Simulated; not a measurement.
# Re: the cost of one run

Method: DFT PBEsol, scalar-relativistic, plane waves, PAW.

## Step 1: The structure to begin with

It takes space group P6_3/mmc (No. 194, hexagonal). The conventional cell has a = 2.765 Å, b = 2.765 Å, c = 4.474 Å, α = 90.00°, β = 90.00°, γ = 120.00°. Re (site symmetry -6m2) has 12 Re at 2.75 to 2.77 Å as nearest neighbours.

Structure file:

```cif
data_structure
_symmetry_space_group_name_H-M 'P6_3/mmc'
_symmetry_Int_Tables_number 194
_cell_length_a 2.7653
_cell_length_b 2.7653
_cell_length_c 4.4736
_cell_angle_alpha 90.000
_cell_angle_beta 90.000
_cell_angle_gamma 120.000
_cell_volume 29.63
loop_
_atom_site_label
_atom_site_type_symbol
_atom_site_symmetry_multiplicity
_atom_site_Wyckoff_symbol
_atom_site_fract_x
_atom_site_fract_y
_atom_site_fract_z
_atom_site_occupancy
Re1 Re 2 c 0.33333 0.66667 0.25000 1
```

Source of the structure: the Materials Project (structure only).

## Step 5: Plan of the scan

The energy is mapped over two homogeneous strains (x along [1 0 0], y along [1 2 0], z along [0 0 1] of the conventional cell).

First coordinate, engineering shear strain xz: 5 values from −22 to 22 %. Second coordinate, engineering shear strain yz: 5 values from −22 to 22 %.

Nothing else is relaxed (fractional coordinates fixed). Energies count from the relaxed crystal. Points are written as (first, second).

(The set-up runs are not shown.)

## Step 6: Grid point (−22 %, 0 %)

input.yaml reads:

```yaml
crystal:
  lattice:
    - [2.7502953086, 0.0, -0.3025324839]
    - [-1.3751476543, 2.3818256051, 0.151266242]
    - [-0.4887619256, 0.0, 4.4432902328]
  atoms:
    - { symbol: Re, position: [0.3333333333, 0.6666666667, 0.25] }
    - { symbol: Re, position: [0.6666666667, 0.3333333333, 0.75] }
basis:
  ecutwfc: 420
kpoints:
  mp_grid: { grid: [18, 18, 10] }
hamiltonian:
  xc: pbesol
scf:
  occupations: { method: gaussian, width: 0.15 }
output:
  forces: true
  stress: true
  eigenvalues: true
```

On the command line:

```
dft run input.yaml --threads 1 --pin off --max-ram 2048MiB --backend cpu --events-out ev --progress --plain --runs-dir out
```

Q: Estimate wall time and peak memory on 1 thread of Arm Neoverse V1, shared host.

About 22 s, with a peak of 0.61 GiB.
